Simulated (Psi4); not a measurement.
**SiF2 (SMILES F[Si]F): CAM-B3LYP/def2-TZVP**

Aim: the vertical singlet–triplet gap of SiF2 at CAM-B3LYP/def2-TZVP, from 2 runs. The job is set up through a Python script.

The results are computed with Psi4 1.11.

**Experimental background.**

The species is the free difluorosilylene molecule, with a singlet ground state, X ¹A₁. All values are taken from reference works.

Geometry offers the most direct comparison. Microwave spectroscopy gives an equilibrium Si–F distance of 1.590 Å and an equilibrium F–Si–F angle of 100.8° [5], which correspond to the minimum of a calculated potential surface. The effective r₀ angle is 101.0° [4]. The rotational constants A₀ = 1.021, B₀ = 0.294 and C₀ = 0.228 cm⁻¹ [4] belong to the ground vibrational level, so constants computed from a static geometry differ from them by vibrational averaging.

For the gas, the symmetric stretch is given as 853 cm⁻¹ and the bend as 344 cm⁻¹ [3]. A second compilation puts the bend at 345 cm⁻¹, listed with matrix data but possibly from gas-phase work, and the symmetric and antisymmetric stretches of the matrix-isolated molecule at 851.5 and 864.6 cm⁻¹ [2]. These are observed fundamentals. Harmonic frequencies should lie above them, by roughly 10 cm⁻¹ for the stretches and less for the bend. The matrix values also contain a shift due to the host, which a calculation on the free molecule leaves out.

The electric dipole moment of the singlet is 1.23 ± 0.02 D [1].

Two excited states have r₀ structures from electronic spectroscopy. The triplet ³B₁ has a bond length of 1.586 Å and an angle of 113.1°, and the singlet ¹B₁ has 1.601 Å and 115.9° [3]. The origin T₀₀ of the triplet lies 26319.478 cm⁻¹ above the ground state [3]. It connects the lowest vibrational levels of the two states, so its counterpart is the adiabatic energy difference corrected for the change in zero-point energy, not the vertical excitation energy. The singlet A ¹B₁ is excited from the ground state at 225 nm in laser-induced fluorescence on fluorine-containing plasmas [6]. That wavelength marks a vibronic transition and is likewise no measure of the vertical energy.

The enthalpy of formation is much less settled. The values for the gas are −638 ± 6 kJ/mol at 298 K [9], −619 ± 17 kJ/mol from tensimetric work [7], −587.85 kJ/mol [8] and −582 kJ/mol from transpiration measurements [7]. The first two agree within their uncertainties. The last two are older values and carry less weight. With 56 kJ/mol between the extremes, the set can expose a gross error in a computed enthalpy but cannot rank good methods.

The first ionisation energy of 11.29 ± 0.1 eV, from retarding-potential-difference electron impact [10], is an old threshold. Later values are lower, near 10.8 eV, and it is a poor target for calculation.

Sources

[1] a printed reference work, on gas-phase electric dipole moments of inorganic molecules
[2] a printed reference work, on vibrational frequencies of triatomic metal halides
[3] a printed reference work, on spectroscopy of triatomic heavy carbene analogs
[4] a printed reference work, on rotational constants and geometry of small molecules
[5] a printed reference work, on gas-phase molecular structures of inorganic molecules
[6] a printed reference work, on laser-induced fluorescence detection of plasma species
[7] a printed reference work, on structures and heats of formation of silylenes
[8] a printed reference work, on thermochemical and exergy tables of inorganic chemicals
[9] a printed reference work, on enthalpies of formation of free radicals
[10] a printed reference work, on ionization and appearance potentials of silicon compounds

This is context; the session makes no direct comparison.

### 1 The molecule

SiF2 has 3 atoms, charge 0, and is taken as a singlet. SMILES: `F[Si]F`. The coordinates come from a PBE0-D4/def2-TZVP relaxation.

Bond lengths: F1–Si2 1.602 Å, Si2–F3 1.602 Å. Angles: F1–Si2–F3 100.6°.

### 2 Energy and forces at CAM-B3LYP/def2-TZVP

File run.py:

```python
import psi4

psi4.set_memory(1600000000)
psi4.set_num_threads(1)
psi4.set_output_file('output.dat', False)

mol = psi4.geometry("""
0 1
F      0.166300     1.246800     0.229400
Si    -0.594900    -0.046400    -0.330100
F      0.428600    -1.200400     0.100700
symmetry c1
no_reorient
no_com
""")

options = {'basis': 'def2-TZVP', 'puream': True, 'e_convergence': 1e-09, 'd_convergence': 1e-08, 'scf_type': 'pk', 'dft_radial_points': 99, 'dft_spherical_points': 590}
psi4.set_options(options)

e, wfn = psi4.gradient('cam-b3lyp', molecule=mol, return_wfn=True)
print('gradient / Eh bohr^-1')
print(e.np.round(6))
print(f'energy = {wfn.energy():.10f} Eh')
for k, v in sorted(psi4.core.scalar_variables().items()):
    print(f'{k:45s} {v:18.10f}')
```

Launch:

```bash
$ python run.py
```

output.dat:

```text
[...]
  Running in c1 symmetry.
[...]
  Nuclear repulsion =  100.658413605206448
[...]
  Multiplicity = 1
[...]
  Nalpha       = 16
  Nbeta        = 16
[...]
    Number of basis functions: 99
[...]
   @RKS iter   1:  -489.24834113334418   -5.93017e-01   5.92907e-03 DIIS/ADIIS
[...]
   @RKS iter  10:  -489.34328415021804   -4.32010e-12   6.39782e-09 DIIS
[...]
    Orbital Energies [Eh]
    ---------------------
    Doubly Occupied:
       1A    -66.265001     2A    -24.765369     3A    -24.765361
       4A     -5.418155     5A     -3.779136     6A     -3.776361
       7A     -3.772539     8A     -1.296646     9A     -1.274255
      10A     -0.646009    11A     -0.578323    12A     -0.551688
      13A     -0.547778    14A     -0.517201    15A     -0.500217
      16A     -0.356070
[...]
  @RKS Final Energy:  -489.34328415021804
   => Energetics <=
    Nuclear Repulsion Energy =            100.6584136052064480
    One-Electron Energy =                -880.5771458444444306
    Two-Electron Energy =                 322.1587510072978375
    DFT Exchange-Correlation Energy =     -31.5833029182778553
    Empirical Dispersion Energy =           0.0000000000000000
    VV10 Nonlocal Energy =                  0.0000000000000000
    Total Energy =                       -489.3432841502180395
[...]
 Multipole Moments:
 ------------------------------------------------------------------------------------
     Multipole            Electronic (a.u.)      Nuclear  (a.u.)        Total (a.u.)
 ------------------------------------------------------------------------------------
 L = 1.  Multiply by 2.5417464519 to convert [e a0] to [Debye]
 Dipole X            :          5.2145347           -5.6209904           -0.4064556
 Dipole Y            :          0.4067272           -0.4384165           -0.0316893
 Dipole Z            :          2.8934590           -3.1189930           -0.2255340
 Magnitude           :                                                    0.4659141
[...]
  -Total Gradient:
     Atom            X                  Y                   Z
    ------   -----------------  -----------------  -----------------
       1        0.000224491578     0.000795840545     0.000211067250
       2       -0.000498760940    -0.000035480170    -0.000276373820
       3        0.000392803058    -0.000751131647     0.000131077093
[...]
```

On the terminal:

```text
gradient / Eh bohr^-1
[[ 2.24e-04  7.96e-04  2.11e-04]
 [-4.99e-04 -3.50e-05 -2.76e-04]
 [ 3.93e-04 -7.51e-04  1.31e-04]]
energy = -489.3432841502 Eh
CURRENT ENERGY                                   -489.3432841502
CURRENT REFERENCE ENERGY                         -489.3432841502
DD SOLVATION ENERGY                                 0.0000000000
DFT FUNCTIONAL TOTAL ENERGY                      -489.3432841502
DFT TOTAL ENERGY                                 -489.3432841502
DFT VV10 ENERGY                                     0.0000000000
DFT XC ENERGY                                     -31.5833029183
GRID ELECTRONS ALPHA                               15.9999994172
GRID ELECTRONS BETA                                15.9999994172
GRID ELECTRONS TOTAL                               31.9999988343
NUCLEAR REPULSION ENERGY                          100.6584136052
ONE-ELECTRON ENERGY                              -880.5771458444
PCM POLARIZATION ENERGY                             0.0000000000
PE ENERGY                                           0.0000000000
SCF ITERATION ENERGY                             -489.3432841502
SCF ITERATIONS                                     10.0000000000
SCF TOTAL ENERGY                                 -489.3432841502
TWO-ELECTRON ENERGY                               322.1587510073
XC GRID RADIAL POINTS                              99.0000000000
XC GRID SPHERICAL POINTS                          590.0000000000
XC GRID TOTAL POINTS                           169136.0000000000
```

It took 15 s on 1 thread of Intel Xeon 6975P-C (Granite Rapids), shared host; peak memory 0.88 GiB.

### 3 The triplet: a single-point energy at UCAM-B3LYP/def2-TZVP

File f2si.xyz:

```xyz
3
F2Si
F      0.166300     1.246800     0.229400
Si    -0.594900    -0.046400    -0.330100
F      0.428600    -1.200400     0.100700
```

File run.py:

```python
import psi4

psi4.set_memory('1600 MB')
psi4.set_num_threads(1)
psi4.set_output_file('run.log', False)

with open('f2si.xyz') as f:
    atoms = ''.join(f.readlines()[2:])
geom = psi4.geometry('0 3\n' + atoms + 'symmetry c1')

psi4.set_options({
    'basis': 'def2-TZVP',
    'reference': 'uks',
    'puream': True,
    'e_convergence': 1e-09,
    'd_convergence': 1e-08,
    'scf_type': 'pk',
    'dft_radial_points': 99,
    'dft_spherical_points': 590,
    'maxiter': 100,
})

result, w = psi4.energy('cam-b3lyp', return_wfn=True)
psi4.oeprop(w, 'QUADRUPOLE', 'DIPOLE', 'MULLIKEN_CHARGES')
print('E =', round(result, 9))
```

Launch:

```bash
$ python run.py
```

run.log, shortened:

```text
[...]
  Running in c1 symmetry.
[...]
  Nuclear repulsion =  100.658413605206476
[...]
  Multiplicity = 3
[...]
  Nalpha       = 17
  Nbeta        = 15
[...]
    Number of basis functions: 99
[...]
   @UKS iter   1:  -489.12238339079181   -4.67059e-01   5.82223e-03 ADIIS/DIIS
[...]
   @UKS iter  12:  -489.22162005015923   -2.10321e-12   1.77817e-09 DIIS
[...]
   @S^2 Observed:                2.001606395E+00
[...]
  @UKS Final Energy:  -489.22162005015923
   => Energetics <=
    Nuclear Repulsion Energy =            100.6584136052064764
    One-Electron Energy =                -880.1109806837705491
    Two-Electron Energy =                 321.8136300707947726
    DFT Exchange-Correlation Energy =     -31.5826830423899843
    Empirical Dispersion Energy =           0.0000000000000000
    VV10 Nonlocal Energy =                  0.0000000000000000
    Total Energy =                       -489.2216200501592311
[...]
 Multipole Moments:
 ------------------------------------------------------------------------------------
     Multipole            Electronic (a.u.)      Nuclear  (a.u.)        Total (a.u.)
 ------------------------------------------------------------------------------------
 L = 1.  Multiply by 2.5417464519 to convert [e a0] to [Debye]
 Dipole X            :          0.0655150           -0.8292942           -0.7637792
 Dipole Y            :          0.0044991           -0.0568279           -0.0523288
 Dipole Z            :          0.0000000           -0.0000000            0.0000000
 Magnitude           :                                                    0.7655697
 L = 2.  Multiply by 1.3450342976 to convert [e a0^2] to [Debye ang]
 Quadrupole XX       :        -45.2499318           29.7646112          -15.4853206
 Quadrupole XY       :          4.8292832           -4.6496571            0.1796261
[...]
  Mulliken Charges: (a.u.)
   Center  Symbol    Alpha    Beta     Spin     Total
       1     F     4.67926  4.58469  0.09457 -0.26395
       2    SI     7.64147  5.83062  1.81085  0.52791
       3     F     4.67927  4.58469  0.09457 -0.26396
   Total alpha = 17.00000, Total beta = 15.00000, Total charge =  0.00000
```

The script printed:

```text
E = -489.22162005
```

It took 12 s on 1 thread of Intel Xeon 6975P-C (Granite Rapids), shared host; peak memory 0.88 GiB.

### 4 Results

At CAM-B3LYP/def2-TZVP:

```
                                        quantity          value
                           singlet: total energy  -489.34328 Eh
                          singlet: dipole moment         1.18 D
                            singlet: HOMO energy       -9.69 eV
                            singlet: LUMO energy       -1.02 eV
                          singlet: HOMO–LUMO gap        8.67 eV
               singlet: largest force on an atom     0.044 eV/Å
                           triplet: total energy  -489.22162 Eh
                          triplet: dipole moment         1.95 D
     triplet: HOMO energy (highest over α and β)       -6.45 eV
      triplet: LUMO energy (lowest over α and β)       -4.39 eV
                                   triplet: ⟨S²⟩          2.002
vertical energy of the triplet above the singlet       3.311 eV
```

What this shows: At this shape the triplet lies 3.31 eV (76 kcal/mol) above the singlet.
